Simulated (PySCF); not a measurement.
# Bromine Monofluoride (BrF): electronic excitations and core binding energies

What electronic excitations and core binding energies should Bromine Monofluoride (BrF) (`FBr`) show?

Computed with PySCF 2.14.0, with density-fitted response routines of our own, on a single molecule in the gas phase. Atoms count from 0, in the outputs and in this text.

**What is known from experiment.**

All values here are compiled ones for gaseous BrF, better suited to checking a calculation broadly than to fine tests.

The bond length is given as 1.76 Å, mainly from molecular spectroscopy [4], and as 1.7556 Å [5]. The second is an older value, slightly below the usual equilibrium length of 1.76 Å, so its last two digits should carry little weight.

The bond dissociation energy is 59.4 kcal/mol at 298 K [9]. The same figure recurs elsewhere [10][11] and counts once; it is old, and some later compilations give more. A static calculation without spin-orbit coupling should come out roughly 4 kcal/mol higher, mostly because of the splitting in atomic bromine. Zero-point energy, about 1 kcal/mol, is nearly cancelled by the thermal correction to 298 K.

The formation enthalpy is −58.6 kJ/mol at 298.15 K [1], −12.1 ± 0.4 kcal/mol (about −51 kJ/mol) at 0 K [3], and −93.8 kJ/mol in another compilation [2]. The first two agree once the heat content of the elements, chiefly condensed bromine, is allowed for. Combined with the enthalpies of the gaseous atoms, −58.6 kJ/mol also reproduces the dissociation energy above, whereas −93.8 kJ/mol would require a bond stronger by some 35 kJ/mol and is doubtful.

The dipole moment is listed as 1.42 D [6] and 1.29 D [7]. The lower figure is an old microwave value, and later measurements support the higher.

The ⁷⁹Br quadrupole coupling is 1089.0 MHz in magnitude [8], an old value that tests the size of the computed field gradient but not its sign.

Sources

[1] a printed reference work, on standard electrode potentials and thermochemical data tables
[2] a printed reference work, on standard thermodynamic properties of inorganic substances
[3] a printed reference work, on enthalpies of formation of small gas molecules
[4] a printed reference work, on bond energies and bond lengths of simple molecules
[5] a printed reference work, on bond force constants and lengths of diatomic molecules
[6] a printed reference work, on molecular shape, bond polarity and dipole moments
[7] a printed reference work, on preparation and properties of halogen fluorides
[8] a printed reference work, on nuclear quadrupole coupling in diatomic halides
[9] a printed reference work, on bond dissociation energies of gaseous molecules
[10] a printed reference work, on lone pairs, electronegativity and diatomic bond energies
[11] a printed reference work, on thermodynamic properties of gaseous interhalogen compounds

The runs below aren't set against these values.

**1. The starting structure**

2 atoms, charge 0, multiplicity 1; geometry from: GFN2-xTB.

Bonds of the start (Å): F0–Br1 1.80.

**2. Excited states and response: wB97X-D/def2-SVPD**

Job settings and geometry (Å):

```
{"job": {"kind": "uv", "xc": "wB97X-D", "basis": "def2-SVPD", "nstates": 8, "ntriplets": 3}, "charge": 0, "multiplicity": 1}
F      0.901056    -0.003120    -0.002567
Br    -0.898299     0.004388    -0.011581
```

With the program's defaults for keys left out, this is: TDDFT wB97X-D/def2-SVPD, vertical, gas phase, core orbitals frozen in the response.

Output:

```text
coarse grid: 12632 points
cycle   1  E = -2673.5507773703  dE = -1.049e+00  |g| = 3.896e-01  |ddm| = 1.543e+00
cycle   2  E = -2673.5396453015  dE =  1.113e-02  |g| = 4.917e-01  |ddm| = 5.684e-01
cycle   3  E = -2673.5781065082  dE = -3.846e-02  |g| = 6.800e-02  |ddm| = 3.208e-01
cycle   4  E = -2673.5788659214  dE = -7.594e-04  |g| = 1.036e-02  |ddm| = 4.577e-02
cycle   5  E = -2673.5788876128  dE = -2.169e-05  |g| = 3.628e-03  |ddm| = 9.011e-03
cycle   6  E = -2673.5788903103  dE = -2.697e-06  |g| = 5.645e-04  |ddm| = 2.876e-03
final grid: 24680 points
cycle   7  E = -2673.5787105851  dE = -7.068e-07  |g| = 6.712e-04  |ddm| = 1.984e-03
cycle   8  E = -2673.5787105738  dE =  1.129e-08  |g| = 8.241e-04  |ddm| = 9.327e-04
cycle   9  E = -2673.5787106801  dE = -1.062e-07  |g| = 9.542e-05  |ddm| = 4.852e-04
cycle  10  E = -2673.5787106831  dE = -3.005e-09  |g| = 4.109e-05  |ddm| = 1.109e-04
cycle  11  E = -2673.5787106837  dE = -6.080e-10  |g| = 6.000e-06  |ddm| = 5.783e-05
converged SCF energy = -2673.5787106837

Static polarisability (au): isotropic 24.356, principal 21.909 21.909 29.249

Singlet excitations
state   eV       nm        f      main configurations
  1   3.1911    388.5   0.00001   H->L 0.94
  2   3.1911    388.5   0.00001   H-1->L 0.94
  3   6.9840    177.5   0.00258   H-2->L 0.98
  4   6.9840    177.5   0.00258   H-3->L 0.98
  5   8.7019    142.5   0.13393   H->L+1 0.96
  6   8.7019    142.5   0.13392   H-1->L+1 0.96
  7   9.7728    126.9   0.00000   H->L+3 0.41, H-1->L+4 0.41, H->L+4 0.09
  8   9.7728    126.9   0.00000   H-1->L+3 0.41, H->L+4 0.41, H-1->L+4 0.09

Triplet excitations (Tamm-Dancoff, eV): 2.2632 2.2632 6.1434
```

It took 2 s on 1 thread, shared host.

Frontier orbitals and where they lie:

```csv
orbital,eV,atoms
HOMO−3,-15.13,"F0 85 %, Br1 15 %"
HOMO−2,-15.13,"F0 85 %, Br1 15 %"
HOMO−1,-11.04,"Br1 82 %, F0 18 %"
HOMO,-11.04,"Br1 82 %, F0 18 %"
LUMO,-2.08,"Br1 70 %, F0 30 %"
LUMO+1,2.40,"Br1 94 %, F0 6 %"
LUMO+2,2.98,"Br1 89 %, F0 11 %"
```

With each of the 8 states as a Gaussian band of 0.4 eV half-width at 1/e, the absorption peaks at 177 nm (ε 210), 142 nm (ε 11,000) L/(mol cm). Beyond the last state computed it falls off for lack of states. The curve at chosen wavelengths:

| nm | ε (L/mol/cm) |
| --- | --- |
| 123 | 0 |
| 137 | 5216 |
| 151 | 2333 |
| 166 | 50 |
| 180 | 196 |
| 194 | 23 |
| 208 | 0 |
| 222 | 0 |
| 237 | 0 |
| 251 | 0 |
| 265 | 0 |
| 279 | 0 |
| 293 | 0 |
| 308 | 0 |
| 322 | 0 |
| 336 | 0 |
| 350 | 0 |
| 364 | 1 |
| 379 | 1 |
| 393 | 1 |
| 407 | 1 |
| 421 | 1 |
| 435 | 0 |
| 450 | 0 |
| 464 | 0 |
| 478 | 0 |

Ground-state properties from the same run:

```csv
property,computed
dipole moment (D),1.58
polarisability (Å³),3.61
HOMO–LUMO gap (eV),8.96
−ε(HOMO) (eV),11.04
```

**3. Core holes by ΔSCF: SCAN, X2C**

Job settings and geometry (Å):

```
{"job": {"kind": "xps"}, "charge": 0, "multiplicity": 1}
F      0.901056    -0.003120    -0.002567
Br    -0.898299     0.004388    -0.011581
```

Method: delta-SCF UKS SCAN, pcX-2 on the ionised atom, pcseg-1 elsewhere, spin-free X2C.

Output:

```text
ground state, core basis on atom 0 (F), 72 functions
  cycle   1  E = -2698.47710009  |g| = 5.28e-01
  cycle   2  E = -2698.15905478  |g| = 1.41e+00
  cycle   3  E = -2698.52177445  |g| = 6.62e-02
  cycle   4  E = -2698.52257897  |g| = 2.85e-02
  cycle   5  E = -2698.52278799  |g| = 2.82e-03
  cycle   6  E = -2698.52279017  |g| = 8.27e-04
  cycle   7  E = -2698.52279342  |g| = 5.77e-05
  E(ground) = -2698.66074950 Eh
hole in F 1s of atom 0
  cycle   1  E = -2672.13346581  |g| = 2.58e+00
  cycle   2  E = -2672.00460009  |g| = 2.20e+00
  cycle   3  E = -2673.00375702  |g| = 3.39e-01
  cycle   4  E = -2673.03189274  |g| = 1.33e-01
  cycle   5  E = -2673.04172720  |g| = 2.41e-02
  cycle   6  E = -2673.04208177  |g| = 5.74e-03
  cycle   7  E = -2673.04209320  |g| = 1.01e-03
  cycle   8  E = -2673.04208985  |g| = 2.54e-04
  E(ion) = -2673.18384111 Eh   <S^2> = 0.7594   hole on atom = 1.000   binding energy = 693.262 eV
```

Run time: 0.8 s. Hardware: 1 thread, shared host.

Binding energies by hole, beside the orbital energy of the ground state; the difference holds relaxation and the functional's self-interaction error:

```csv
hole,stands for,environment,ΔSCF (eV),−ε (eV),⟨S²⟩
F1s on F0,F0,fluorine bonded to Br,693.26,667.7,0.759
```

**4. Summary of results**

| quantity | value |
| --- | --- |
| lowest singlet (wB97X-D/def2-SVPD) | 3.19 eV (389 nm), f = 0.000 |
| brightest of those computed | state 5, 8.70 eV, f = 0.134 |
| lowest triplet | 2.26 eV |
| F1s binding energies | F0 693.26 eV |

The first singlet state (HOMO→LUMO 0.94) lies at 3.19 eV and is dark; the strongest absorption computed is state 5 at 8.70 eV. The lowest triplet lies 0.93 eV below the lowest singlet (triplets in Tamm-Dancoff, singlets in full TDDFT).
